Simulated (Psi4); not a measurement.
**One shape, several levels: triplet C2F4**

Aim: a comparison of 4 runs (U-wB97M-V/6-31G*, U-wB97X/6-31G*, UB2PLYP/6-31G*, UCAM-B3LYP/6-31G*) of triplet C2F4. 

The results are computed with Psi4 1.11.

**Experimental background.**

Tetrafluoroethylene, C₂F₄: measured energies and geometry of the free molecule

These values for gaseous C₂F₄ come from reference works. Dissociative photoionization gives 0 K onsets of 13.717 ± 0.007 eV for CF₃⁺ + CF, 13.740 ± 0.01 eV for CF⁺ + CF₃ and 14.16 ± 0.04 eV for CF₂⁺ + CF₂ [1]. The first two channels differ only in which fragment carries the charge, so their separation of 0.023 eV is the difference between the ionization energies of CF and CF₃. The 0 K onset for CF⁺ + CF₂ + F is 17.39 ± 0.06 eV [1]. It lies 3.65 eV above that for CF⁺ + CF₃, which corresponds to the energy needed to remove F from CF₃. Loss of F from excited states, giving C₂F₃⁺, sets in at 15.88 ± 0.03 eV [1]; this onset is better taken as an upper limit to the ground-state reaction energy than as that energy itself.

The first ionization potential is 10.12 eV [2], close to the well-known adiabatic value. A vertical energy calculated at the neutral geometry lies higher, because the C=C bond lengthens on ionization.

The C–F bond length from gas electron diffraction is 1.319 Å [5]. The F–C–F angle is given as 112.4° [4] and as 114° [3]; the latter is an older, rounded value, and the former is preferred.

The compiled formation enthalpies are doubtful. They are −155.5 kcal/mol at 298.15 K and −154.68 kcal/mol at 0 K [7], and −650.6 kJ/mol [6], which is the 298.15 K value in other units and not independent support. All are old and not negative enough: the usual room-temperature value is now about −675 kJ/mol.

Sources

[1] a printed reference work, on dissociative photoionization thermochemistry of fluorinated ethenes
[2] a printed reference work, on ionization potentials of molecular species
[3] a printed reference work, on bond angles and electron pair repulsion in molecules
[4] a printed reference work, on molecular geometry and bond angles from electron pair domains
[5] a printed reference work, on gas-phase molecular structures of organic and organometallic molecules
[6] a printed reference work, on thermochemistry of gases and solids in plasma processing
[7] a printed reference work, on thermochemical properties of small carbon compounds

The runs below aren't set against these values.

### 1 The molecule

C2F4: 6 atoms, total charge 0, spin state triplet. As SMILES of the parent species, `FC(F)=C(F)F`. The coordinates come from a PBE0-D4/def2-TZVP relaxation. That shape belongs to the parent species and isn't relaxed for this state.

Bond lengths: F1–C2 1.310 Å, C2–F3 1.310 Å, C2–C4 1.320 Å, C4–F5 1.310 Å, C4–F6 1.310 Å. Angles: F1–C2–F3 113.3°, F1–C2–C4 123.4°, F3–C2–C4 123.4°, C2–C4–F5 123.4°, C2–C4–F6 123.4°, F5–C4–F6 113.3°.

### 2 The energy at U-wB97M-V/6-31G(d) (spherical functions) (run 1)

File calc.inp:

```
memory 1.6 GB

molecule {
  0 3
  F      1.169200    -1.134500    -0.708000
  C      0.202500    -0.640200     0.025700
  F     -0.337500    -1.520600     0.832300
  C     -0.188400     0.618800    -0.041100
  F      0.351500     1.499300    -0.847600
  F     -1.155200     1.113100     0.692600
  symmetry c1
}

set reference uks
set puream true
set e_convergence 1e-09
set d_convergence 1e-08
set scf_type pk
set dft_radial_points 99
set dft_spherical_points 590
set maxiter 200

result, w = energy('wb97m-v/6-31G*', return_wfn=True)
```

Run with:

```bash
$ psi4 -n 1 calc.inp calc.out
```

calc.out:

```text
[...]
  Running in c1 symmetry.
[...]
  Nuclear repulsion =  245.555220689731556
[...]
  Multiplicity = 3
[...]
  Nalpha       = 25
  Nbeta        = 23
[...]
    Number of basis functions: 84
[...]
   @UKS iter   1:  -475.16131824916971   -1.00755e-01   4.06966e-03 ADIIS/DIIS
[...]
   @UKS iter  13:  -475.20545002036266   -7.52607e-11   9.76528e-09 DIIS
[...]
   @S^2 Observed:                2.004485525E+00
[...]
    Orbital Energies [Eh]
    ---------------------
    Alpha Occupied:
       1A    -24.967802     2A    -24.967753     3A    -24.967748
       4A    -24.967726     5A    -10.504892     6A    -10.504253
       7A     -1.440485     8A     -1.425212     9A     -1.382781
      10A     -1.371439    11A     -0.945598    12A     -0.777012
      13A     -0.728960    14A     -0.721968    15A     -0.685485
      16A     -0.669734    17A     -0.635226    18A     -0.593798
      19A     -0.579437    20A     -0.574813    21A     -0.556139
      22A     -0.551124    23A     -0.536084    24A     -0.394420
      25A     -0.160129
    Alpha Virtual:
[...]
  @UKS Final Energy:  -475.20545002036266
   => Energetics <=
    Nuclear Repulsion Energy =            245.5552206897315557
    One-Electron Energy =               -1146.9441997707367591
    Two-Electron Energy =                 464.6850897921623300
    DFT Exchange-Correlation Energy =     -38.6987732049730724
    Empirical Dispersion Energy =           0.0000000000000000
    VV10 Nonlocal Energy =                  0.1972124734533274
    Total Energy =                       -475.2054500203626617
[...]
 Multipole Moments:
 ------------------------------------------------------------------------------------
     Multipole            Electronic (a.u.)      Nuclear  (a.u.)        Total (a.u.)
 ------------------------------------------------------------------------------------
 L = 1.  Multiply by 2.5417464519 to convert [e a0] to [Debye]
 Dipole X            :          0.0001071            0.0000453            0.0001524
 Dipole Y            :         -0.0000528           -0.0000226           -0.0000754
 Dipole Z            :         -0.0001120           -0.0000226           -0.0001347
 Magnitude           :                                                    0.0002169
[...]
```

Run time: 72 s. Hardware: 1 thread of AMD EPYC 9R45 (Zen 5), shared host; peak memory 0.93 GiB.

### 3 Energy and gradient at U-wB97X/6-31G(d) (spherical functions) (run 2)

File calc.py:

```python
import psi4

psi4.set_memory(1600000000)
psi4.set_num_threads(1)
psi4.core.set_output_file('output.dat', False)

mol = psi4.geometry("""
0 3
F      2.20946778    -2.14389429    -1.33792610
C      0.38266954    -1.20980266     0.04856596
F     -0.63778257    -2.87351755     1.57281905
C     -0.35602440     1.16936253    -0.07766774
F      0.66423873     2.83326638    -1.60173186
F     -2.18301162     2.10345415     1.30882431
units bohr
symmetry c1
no_reorient
no_com
""")

psi4.set_options({
    'reference': 'uks',
    'puream': True,
    'e_convergence': 1e-09,
    'd_convergence': 1e-08,
    'scf_type': 'pk',
    'dft_radial_points': 99,
    'dft_spherical_points': 590,
    'maxiter': 200,
})

energy_value = psi4.gradient('wb97x/6-31G*')
print('gradient / Eh bohr^-1')
print(energy_value.np.round(6))
```

Run with:

```bash
$ python calc.py
```

output.dat:

```text
[...]
  Running in c1 symmetry.
[...]
  Nuclear repulsion =  245.555220822946922
[...]
  Multiplicity = 3
[...]
  Nalpha       = 25
  Nbeta        = 23
[...]
    Number of basis functions: 84
[...]
   @UKS iter   1:  -475.17023612423452   -1.02810e-01   4.30572e-03 DIIS/ADIIS
[...]
   @UKS iter  14:  -475.21965388084567   -1.53477e-12   8.87046e-09 DIIS
[...]
   @S^2 Observed:                2.006462376E+00
[...]
    Orbital Energies [Eh]
    ---------------------
    Alpha Occupied:
       1A    -24.807633     2A    -24.807566     3A    -24.807562
       4A    -24.807536     5A    -10.416940     6A    -10.416284
       7A     -1.436181     8A     -1.419502     9A     -1.375055
      10A     -1.363080    11A     -0.953961    12A     -0.780776
      13A     -0.732214    14A     -0.724770    15A     -0.693535
      16A     -0.673300    17A     -0.639066    18A     -0.595336
      19A     -0.580947    20A     -0.576291    21A     -0.557617
      22A     -0.554077    23A     -0.537382    24A     -0.404115
      25A     -0.171456
    Alpha Virtual:
[...]
  @UKS Final Energy:  -475.21965388084567
   => Energetics <=
    Nuclear Repulsion Energy =            245.5552208229469215
    One-Electron Energy =               -1147.1253861899058393
    Two-Electron Energy =                 464.5451738590143123
    DFT Exchange-Correlation Energy =     -38.1946623729010568
    Empirical Dispersion Energy =           0.0000000000000000
    VV10 Nonlocal Energy =                  0.0000000000000000
    Total Energy =                       -475.2196538808456694
[...]
 Multipole Moments:
 ------------------------------------------------------------------------------------
     Multipole            Electronic (a.u.)      Nuclear  (a.u.)        Total (a.u.)
 ------------------------------------------------------------------------------------
 L = 1.  Multiply by 2.5417464519 to convert [e a0] to [Debye]
 Dipole X            :         -0.6359288            0.6360817            0.0001529
 Dipole Y            :          0.9687859           -0.9688626           -0.0000767
 Dipole Z            :          0.6966062           -0.6967421           -0.0001358
 Magnitude           :                                                    0.0002184
[...]
  -Total Gradient:
     Atom            X                  Y                   Z
    ------   -----------------  -----------------  -----------------
       1       -0.013310710773    -0.003425925893     0.013632452754
       2       -0.065800782458     0.211946466192    -0.011294301318
       3        0.013309256002     0.003362494932    -0.013585706517
       4        0.065866075629    -0.211971768208     0.011231872058
       5       -0.013338454164    -0.003376531176     0.013605761734
       6        0.013274715216     0.003465284977    -0.013590174517
[...]
```

Standard output:

```text
gradient / Eh bohr^-1
[[-0.013311 -0.003426  0.013632]
 [-0.065801  0.211946 -0.011294]
 [ 0.013309  0.003362 -0.013586]
 [ 0.065866 -0.211972  0.011232]
 [-0.013338 -0.003377  0.013606]
 [ 0.013275  0.003465 -0.01359 ]]
```

It took 22 s on 1 thread of AMD EPYC 9R45 (Zen 5), shared host; peak memory 1 GiB.

Run 3 isn't shown in full; the table further down has it.

### 4 The energy at UCAM-B3LYP/6-31G(d) (spherical functions) (run 4)

File input.json:

```json
{
  "schema_name": "qcschema_input",
  "schema_version": 1,
  "molecule": {
    "schema_name": "qcschema_molecule",
    "schema_version": 2,
    "symbols": ["F", "C", "F", "C", "F", "F"],
    "geometry": [2.20946778, -2.14389429, -1.3379261, 0.38266954, -1.20980266, 0.04856596, -0.63778257, -2.87351755, 1.57281905, -0.3560244, 1.16936253, -0.07766774, 0.66423873, 2.83326638, -1.60173186, -2.18301162, 2.10345415, 1.30882431],
    "molecular_charge": 0,
    "molecular_multiplicity": 3,
    "fix_symmetry": "c1",
    "fix_com": true,
    "fix_orientation": true
  },
  "driver": "energy",
  "model": {
    "method": "cam-b3lyp",
    "basis": "6-31G*"
  },
  "keywords": {
    "reference": "uks",
    "puream": true,
    "e_convergence": 1e-09,
    "d_convergence": 1e-08,
    "scf_type": "pk",
    "dft_radial_points": 99,
    "dft_spherical_points": 590,
    "maxiter": 200
  }
}
```

Run with:

```bash
$ psi4 --qcschema input.json -n 1 --memory 1600MB
```

stdout:

```text
[...]
  Running in c1 symmetry.
[...]
  Nuclear repulsion =  245.555220822946922
[...]
  Multiplicity = 3
[...]
  Nalpha       = 25
  Nbeta        = 23
[...]
    Number of basis functions: 84
[...]
   @UKS iter   1:  -475.15348560466504   -2.27445e-02   4.12623e-03 ADIIS/DIIS
[...]
   @UKS iter  14:  -475.19579477488134   -2.16005e-12   3.95521e-09 DIIS
[...]
   @S^2 Observed:                2.005467332E+00
[...]
    Orbital Energies [Eh]
    ---------------------
    Alpha Occupied:
       1A    -24.821630     2A    -24.821560     3A    -24.821554
       4A    -24.821528     5A    -10.410550     6A    -10.409876
       7A     -1.390665     8A     -1.374295     9A     -1.330197
      10A     -1.318391    11A     -0.904951    12A     -0.735453
      13A     -0.688851    14A     -0.681204    15A     -0.653003
      16A     -0.632190    17A     -0.599305    18A     -0.554711
      19A     -0.541600    20A     -0.537005    21A     -0.518052
      22A     -0.514750    23A     -0.498093    24A     -0.365455
      25A     -0.137260
    Alpha Virtual:
[...]
  @UKS Final Energy:  -475.19579477488134
   => Energetics <=
    Nuclear Repulsion Energy =            245.5552208229469215
    One-Electron Energy =               -1147.2487545477792992
    Two-Electron Energy =                 465.6795593853564696
    DFT Exchange-Correlation Energy =     -39.1818204354054131
    Empirical Dispersion Energy =           0.0000000000000000
    VV10 Nonlocal Energy =                  0.0000000000000000
    Total Energy =                       -475.1957947748813353
[...]
 Multipole Moments:
 ------------------------------------------------------------------------------------
     Multipole            Electronic (a.u.)      Nuclear  (a.u.)        Total (a.u.)
 ------------------------------------------------------------------------------------
 L = 1.  Multiply by 2.5417464519 to convert [e a0] to [Debye]
 Dipole X            :         -0.6359300            0.6360817            0.0001518
 Dipole Y            :          0.9687865           -0.9688626           -0.0000760
 Dipole Z            :          0.6966079           -0.6967421           -0.0001342
 Magnitude           :                                                    0.0002164
[...]
```

The result, in JSON:

```text
{
 "driver": "energy",
 "model": {
  "method": "cam-b3lyp",
  "basis": "6-31G*"
 },
 "success": true,
 "return_result": -475.19579477488134,
 "properties": {
  "calcinfo_nbasis": 84,
  "calcinfo_nmo": 84,
  "calcinfo_nalpha": 25,
  "calcinfo_nbeta": 23,
  "calcinfo_natom": 6,
  "nuclear_repulsion_energy": 245.55522082294692,
  "return_energy": -475.19579477488134,
  "scf_one_electron_energy": -1147.2487545477793,
  "scf_two_electron_energy": 465.67955938535647,
  "scf_xc_energy": -39.18182043540541,
  "scf_dipole_moment": [0.00015176665297111924, -7.604268719263452e-05, -0.00013422964308817953],
  "scf_total_energy": -475.19579477488134,
  "scf_iterations": 14
 }
}
```

It took 18 s on 1 thread of AMD EPYC 9R45 (Zen 5), shared host; peak memory 1 GiB.

### 5 All runs side by side

```tsv
run	level	task	frozen core orbitals	energy (Eh)	dipole moment (D)	HOMO energy (eV)	LUMO energy (eV)	wall time
1	U-wB97M-V/6-31G* (spherical functions)	energy	0	-475.205450	0.00	-4.36	-1.18	72 s
2	U-wB97X/6-31G* (spherical functions)	gradient	0	-475.219654	0.00	-4.67	-1.11	22 s
3	UB2PLYP/6-31G* (density fitting for correlation, spherical functions)	energy	6	-474.938387	–	-3.94	-1.83	14 s
4	UCAM-B3LYP/6-31G* (spherical functions)	energy	0	-475.195795	0.00	-3.74	-2.20	18 s
```

### 6 Results

```
                                 quantity          value
                      run 4: total energy  -475.19579 Eh
                     run 4: dipole moment         0.00 D
run 4: HOMO energy (highest over α and β)       -3.74 eV
 run 4: LUMO energy (lowest over α and β)       -2.20 eV
                              run 4: ⟨S²⟩          2.005
```

Totals of different functionals can't be ranked against each other. All runs together took 2.1 min, the longest 72 s.
